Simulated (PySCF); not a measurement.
# Na2: excited-state relaxation, vibronic structure

Wanted: excited-state relaxation, vibronic structure for Na2 (`[Na][Na]`).

Computed with PySCF 2.14.0 and routines of our own; the level stands in each step. Atoms count from 0.

**What is known from experiment.**

The values below are for gas-phase disodium and come from reference works.

The adiabatic ionisation energy from ZEKE spectroscopy is 39477.9 ± 1 cm⁻¹ [1]. First ionisation energies of 4.894 ± 0.003 eV [3] and 472 kJ/mol [2] agree with it within their precision. The ZEKE value connects the lowest vibrational levels of molecule and ion. Because the ion has the softer bond, it lies roughly 20 cm⁻¹ below the difference between the two potential minima. A vertical ionisation energy, computed at the neutral geometry, is a different quantity and comes out higher, since the bond lengthens markedly on ionisation.

The equilibrium bond length is 3.0789 Å from UV spectroscopy [6], and another compilation gives 3.08 Å [4]. An old compilation from 1935 has 3.07 Å, from band spectra [5]. These distances refer to the minimum of the potential curve and can be compared directly with an optimised geometry.

The harmonic stretching constant is given as 159.1 cm⁻¹ [4] and, in a 1950 compilation, as 159.23 cm⁻¹ [8]. Both compare with a computed harmonic frequency, not with the observed fundamental.

The spectroscopic dissociation energy from the ground vibrational level, D₀, is 5943 cm⁻¹ [7]. A calculated well depth should exceed it by the zero-point energy, about 80 cm⁻¹. A value of 0.731 eV [4] is lower than this D₀ by about 0.006 eV. The compiled 75 kJ/mol [2] is doubtful as a benchmark, being higher than even the well depth implied by the spectroscopic value.

The average ground-state polarizability is listed as 30 × 10⁻²⁴ cm³ [9]. This is an old value and too low; the usual one is near 40 × 10⁻²⁴ cm³.

Sources

[1] a printed reference work, on ZEKE spectroscopy and molecular ionization potentials
[2] a printed reference work, on bond dissociation and ionization energies of small molecules
[3] a printed reference work, on ionisation energies of gas-phase atoms and small molecules
[4] a printed reference work, on atomic polarizabilities and spectroscopic constants of diatomic molecules
[5] a printed reference work, on interatomic potentials and constants of diatomic molecules
[6] a printed reference work, on gas-phase molecular structures of inorganic molecules
[7] a printed reference work, on spectroscopic constants of ground-state diatomic molecules
[8] a printed reference work, on vibrational spectra and constants of diatomic molecules
[9] a printed reference work, on average electric dipole polarizabilities of molecules

The runs below aren't set against these values.

### 1 The starting structure

2 atoms, charge 0, multiplicity 1; geometry from: GFN2-xTB.

### 2 Optimising the geometry at PBE/6-31+G*

Job settings and geometry (Å):

```
{"job": {"xc": "PBE", "basis": "6-31+G*", "grid": 1, "kind": "geom"}, "charge": 0, "multiplicity": 1}
Na     1.367533    -0.002630    -0.003156
Na    -1.364777     0.003898    -0.010993
```

The run is started by

```
> OMP_NUM_THREADS=1 python excited_run.py task.json out
```

The driver reads the jobs from task.json and runs them one after another.

What it wrote:

```text
step   0  E = -324.32325865  max force = 0.009087
step   1  E = -324.32526573  max force = 0.004341
step   2  E = -324.32544075  max force = 0.003732
step   3  E = -324.32597274  max force = 0.000451
step   4  E = -324.32598123  max force = 0.000058
optimisation converged
```

Wall time 4.2 s (1 thread of Arm Neoverse N1, shared host); peak memory 0.25 GiB.

The steps of the relaxation:

| step | energy from step 0 (eV) | largest force component (eV/Å) |
| --- | --- | --- |
| 0 | 0.0000 | 0.4673 |
| 1 | -0.0546 | 0.2232 |
| 2 | -0.0594 | 0.1919 |
| 3 | -0.0739 | 0.0232 |
| 4 | -0.0741 | 0.0030 |

The bond:

| bond | before (Å) | after (Å) | change (Å) |
| --- | --- | --- | --- |
| Na0–Na1 | 2.732 | 3.075 | +0.343 |

The next job starts from the end point, and lists it.

| at the end point | value |
| --- | --- |
| point group (found at 0.08 Å tolerance) | Dinfh |
| rotational constants (GHz, main isotopes) | 4.648, 4.648 |
| dipole moment (D) | 0.00 |

### 3 Excited-state relaxation: TDA PBE/6-31+G*

Job settings and geometry (Å):

```
{"job": {"kind": "xopt", "state": "S1", "method": "TDA", "freq": true, "xc": "PBE", "basis": "6-31+G*", "grid": 1}, "charge": 0, "multiplicity": 1}
Na     1.538282    -0.004030    -0.002502
Na    -1.537147     0.004086    -0.012257
```

With the program's defaults for keys left out, this is: TDA PBE/6-31+G* excited-state geometry optimisation, gas phase.

What it wrote:

```text
final grid: 12224 points
cycle   1  E = -324.3231822045  dE = -1.219e-02  |g| = 4.815e-02  |ddm| = 7.800e-01
cycle   2  E = -324.3249867678  dE = -1.805e-03  |g| = 2.522e-02  |ddm| = 2.541e-01
cycle   3  E = -324.3259762265  dE = -9.895e-04  |g| = 2.290e-03  |ddm| = 9.555e-02
cycle   4  E = -324.3259812183  dE = -4.992e-06  |g| = 9.051e-05  |ddm| = 6.875e-03
cycle   5  E = -324.3259812296  dE = -1.130e-08  |g| = 3.819e-06  |ddm| = 2.999e-04
cycle   6  E = -324.3259812296  dE = -1.546e-11  |g| = 6.397e-07  |ddm| = 1.527e-05
converged SCF energy = -324.3259812296

vertical S1 at the ground-state geometry: 2.3047 eV
step    E(state)/Eh    max force   excitation/eV  root
  0    -324.24116196   0.005597     2.3080      1
  1    -324.24238085   0.000860     2.2575      1
  2    -324.24238763   0.000774     2.2565      1
  3    -324.24241538   0.000023     2.2482      1
  4    -324.24241388   0.000006     2.2480      1
optimisation converged
vertical emission 2.2480 eV, adiabatic 2.2740 eV, Stokes shift 0.0567 eV, reorganisation 0.0307 (excited) and 0.0260 eV (ground)
in toluene: absorption 1.8849 eV (f = 0.8322, root 1), emission 1.7648 eV (f = 0.8686, root 1)
in methanol: absorption 2.1358 eV (f = 0.8339, root 1), emission 1.4607 eV (f = 0.6517, root 1)
zero-point change -0.0005 eV, 0-0 energy 2.2735 eV
frequencies of the excited state (cm-1): 147
```

Run time: 29 s. Hardware: 1 thread of Arm Neoverse N1, shared host; peak memory 0.27 GiB.

From this job:

| quantity | value |
| --- | --- |
| vertical absorption, S1 | 2.30 eV |
| adiabatic energy, S1 | 2.27 eV |
| vertical emission, S1 | 2.25 eV |
| Stokes shift, S1 | 0.06 eV |
| geometry moved (RMSD), S1 | 0.122 Å |

Bonds of the start that changed most:

| bond | start (Å) | end (Å) |
| --- | --- | --- |
| Na0–Na1 | 3.075 | 3.319 |

### 4 Excited-state relaxation: UKS PBE/6-31+G*

Job settings and geometry (Å):

```
{"job": {"kind": "xopt", "state": "T1", "method": "UKS", "freq": true, "xc": "PBE", "basis": "6-31+G*", "grid": 1}, "charge": 0, "multiplicity": 1}
Na     1.538282    -0.004030    -0.002502
Na    -1.537147     0.004086    -0.012257
```

Level: UKS PBE/6-31+G* excited-state geometry optimisation, gas phase.

What it wrote:

```text
final grid: 12224 points
cycle   1  E = -324.3231822045  dE = -1.219e-02  |g| = 4.815e-02  |ddm| = 7.800e-01
cycle   2  E = -324.3249867678  dE = -1.805e-03  |g| = 2.522e-02  |ddm| = 2.541e-01
cycle   3  E = -324.3259762265  dE = -9.895e-04  |g| = 2.290e-03  |ddm| = 9.555e-02
cycle   4  E = -324.3259812183  dE = -4.992e-06  |g| = 9.051e-05  |ddm| = 6.875e-03
cycle   5  E = -324.3259812296  dE = -1.130e-08  |g| = 3.819e-06  |ddm| = 2.999e-04
cycle   6  E = -324.3259812296  dE = -1.546e-11  |g| = 6.397e-07  |ddm| = 1.527e-05
converged SCF energy = -324.3259812296

vertical T1 at the ground-state geometry: 1.0201 eV
step    E(state)/Eh    max force   <S^2>
  0    -324.28822586   0.011794    2.0000
  1    -324.29196794   0.008209    2.0000
  2    -324.29261163   0.007569    2.0000
  3    -324.29652965   0.003312    2.0000
  4    -324.29787840   0.001497    2.0000
  5    -324.29836172   0.000620    2.0000
  6    -324.29849975   0.000229    2.0001
  7    -324.29852749   0.000073    2.0001
  8    -324.29852996   0.000017    2.0001
optimisation converged
vertical emission 0.2499 eV, adiabatic 0.7470 eV, Stokes shift 0.7702 eV, reorganisation 0.2732 (excited) and 0.4970 eV (ground)
zero-point change -0.0074 eV, 0-0 energy 0.7396 eV
frequencies of the excited state (cm-1): 36
```

Run time: 16 s. Hardware: 1 thread of Arm Neoverse N1, shared host; peak memory 0.27 GiB.

In short:

| quantity | value |
| --- | --- |
| vertical gap at the ground-state geometry, T1 | 1.02 eV |
| adiabatic energy, T1 | 0.75 eV |
| vertical gap at the relaxed geometry, T1 | 0.25 eV |
| difference of the two gaps, T1 | 0.77 eV |
| geometry moved (RMSD), T1 | 0.768 Å |

Bonds of the start that changed most:

| bond | start (Å) | end (Å) |
| --- | --- | --- |
| Na0–Na1 | 3.075 | 4.612 |

### 5 Excited-state relaxation: TDA PBE/6-31+G*

Job settings and geometry (Å):

```
{"job": {"kind": "xopt", "state": "T1", "method": "TDA", "xc": "PBE", "basis": "6-31+G*", "grid": 1}, "charge": 0, "multiplicity": 1}
Na     1.538282    -0.004030    -0.002502
Na    -1.537147     0.004086    -0.012257
```

Method: TDA PBE/6-31+G* excited-state geometry optimisation, gas phase.

What it wrote:

```text
final grid: 12224 points
cycle   1  E = -324.3231822045  dE = -1.219e-02  |g| = 4.815e-02  |ddm| = 7.800e-01
cycle   2  E = -324.3249867678  dE = -1.805e-03  |g| = 2.522e-02  |ddm| = 2.541e-01
cycle   3  E = -324.3259762265  dE = -9.895e-04  |g| = 2.290e-03  |ddm| = 9.555e-02
cycle   4  E = -324.3259812183  dE = -4.992e-06  |g| = 9.051e-05  |ddm| = 6.875e-03
cycle   5  E = -324.3259812296  dE = -1.130e-08  |g| = 3.819e-06  |ddm| = 2.999e-04
cycle   6  E = -324.3259812296  dE = -1.546e-11  |g| = 6.397e-07  |ddm| = 1.527e-05
converged SCF energy = -324.3259812296

vertical T1 at the ground-state geometry: 0.9404 eV
step    E(state)/Eh    max force   excitation/eV  root
  0    -324.29116412   0.011471     0.9473      1
  1    -324.29480245   0.007778     0.8321      1
  2    -324.29538037   0.007149     0.8091      1
  3    -324.29893782   0.002761     0.5967      1
optimisation not converged (near crossing with ground state)
```

Run time: 6.5 s. Hardware: 1 thread of Arm Neoverse N1, shared host; peak memory 0.28 GiB.

Why it failed: The excited state lay within 0.8 eV of the ground state, the driver's bar for a possible crossing, so it stopped. Cure: use a multireference or spin-flip method there. Numbers from the part that failed are no properties of the molecule.

### 6 Vibronic structure: TDA PBE/6-31+G*

Job settings and geometry (Å):

```
{"job": {"kind": "vib", "tda": true, "freq": true, "xc": "PBE", "basis": "6-31+G*", "grid": 1}, "charge": 0, "multiplicity": 1}
Na     1.538282    -0.004030    -0.002502
Na    -1.537147     0.004086    -0.012257
```

With the program's defaults for keys left out, this is: TDA PBE/6-31+G* vertical-gradient vibronic structure (displaced harmonic oscillators, Condon), gas phase.

What it wrote:

```text
final grid: 12224 points
cycle   1  E = -324.3231822045  dE = -1.219e-02  |g| = 4.815e-02  |ddm| = 7.800e-01
cycle   2  E = -324.3249867678  dE = -1.805e-03  |g| = 2.522e-02  |ddm| = 2.541e-01
cycle   3  E = -324.3259762265  dE = -9.895e-04  |g| = 2.290e-03  |ddm| = 9.555e-02
cycle   4  E = -324.3259812183  dE = -4.992e-06  |g| = 9.051e-05  |ddm| = 6.875e-03
cycle   5  E = -324.3259812296  dE = -1.130e-08  |g| = 3.819e-06  |ddm| = 2.999e-04
cycle   6  E = -324.3259812296  dE = -1.546e-11  |g| = 6.397e-07  |ddm| = 1.527e-05
converged SCF energy = -324.3259812296

Singlet excitations (eV, f): 2.305 (1.0033)  2.706 (0.6597)  2.706 (0.6597)  2.889 (0.0000)  3.044 (0.0000)  3.044 (0.0000)

State S1  2.3047 eV  f = 1.00328  H->L 0.89
  relaxed dipole 0.000 D, largest gradient of the excitation energy 0.0052 Eh/bohr
  mode    cm-1        S   lambda/meV  Raman
    1    155.2    1.8488      35.6   1.000
  reorganisation energy 0.0356 eV, total S 1.849, 0-0 2.2691 eV
  absorption maximum 2.303 eV, width 0.106 eV

State S2  2.7061 eV  f = 0.65972  H->L+2 0.89
  relaxed dipole 0.000 D, largest gradient of the excitation energy 0.0049 Eh/bohr
  mode    cm-1        S   lambda/meV  Raman
    1    155.2    1.5935      30.7   1.000
  reorganisation energy 0.0307 eV, total S 1.594, 0-0 2.6755 eV
  absorption maximum 2.703 eV, width 0.100 eV

State S3  2.7061 eV  f = 0.65972  H->L+1 0.89
  relaxed dipole 0.000 D, largest gradient of the excitation energy 0.0049 Eh/bohr
  mode    cm-1        S   lambda/meV  Raman
    1    155.2    1.5935      30.7   1.000
  reorganisation energy 0.0307 eV, total S 1.594, 0-0 2.6755 eV
  absorption maximum 2.703 eV, width 0.100 eV

State T1  0.9404 eV  f = 0.00000  H->L 1.00
  relaxed dipole 0.000 D, largest gradient of the excitation energy 0.0112 Eh/bohr
  mode    cm-1        S   lambda/meV  Raman
    1    155.2    8.4055     161.7   1.000
  reorganisation energy 0.1617 eV, total S 8.405, 0-0 0.7787 eV
```

Run time: 2.1 s. Hardware: 1 thread of Arm Neoverse N1, shared host; peak memory 0.28 GiB.

### 7 Outcome

| quantity | value |
| --- | --- |
| point group | Dinfh |
| rotational constants (main isotopes) | 4.65, 4.65 GHz |
| vertical absorption, S1 (step 3, TDA PBE/6-31+G*) | 2.30 eV |
| adiabatic energy, S1 (step 3, TDA PBE/6-31+G*) | 2.27 eV |
| vertical emission, S1 (step 3, TDA PBE/6-31+G*) | 2.25 eV |
| Stokes shift, S1 (step 3, TDA PBE/6-31+G*) | 0.06 eV |
| vertical gap at the ground-state geometry, T1 (step 4, UKS PBE/6-31+G*) | 1.02 eV |
| adiabatic energy, T1 (step 4, UKS PBE/6-31+G*) | 0.75 eV |
| vertical gap at the relaxed geometry, T1 (step 4, UKS PBE/6-31+G*) | 0.25 eV |
| difference of the two gaps, T1 (step 4, UKS PBE/6-31+G*) | 0.77 eV |
| S1: vertical, reorganisation, 0-0, total S (step 6, TDA PBE/6-31+G*, modes from PBE/6-31+G*) | 2.30, 0.04, 2.27 eV; 1.8 |
| S2: vertical, reorganisation, 0-0, total S (step 6, TDA PBE/6-31+G*, modes from PBE/6-31+G*) | 2.71, 0.03, 2.68 eV; 1.6 |
| S3: vertical, reorganisation, 0-0, total S (step 6, TDA PBE/6-31+G*, modes from PBE/6-31+G*) | 2.71, 0.03, 2.68 eV; 1.6 |
| runs | 1 failed, 0 ended on unsound input |

In words: Over 4 steps the energy fell by 0.074 eV; of the close pairs, Na0–Na1 changed most, 2.732 to 3.075 Å. In step 3 (excited-state relaxation), among the bonds Na0–Na1 changes most, from 3.075 to 3.319 Å. In steps 4, 6 the harmonic model is doubtful. In step 4 the gap at the relaxed geometry is under 0.8 eV, where a single closed-shell reference fails, so that gap and differences built on it are unreliable. In step 4 (excited-state relaxation), among the bonds Na0–Na1 changes most, from 3.075 to 4.612 Å. Some states lie very close; unless symmetry makes them partners, their order is unsure. The vibronic model keeps the ground-state modes and shifts them along the gradient alone, so it can miss much of the relaxation that a full optimisation finds. ΔSCF (UKS) and response values aren't on one footing and may follow different states, so their differences aren't method errors alone, and singlets and triplets from the two don't rank.
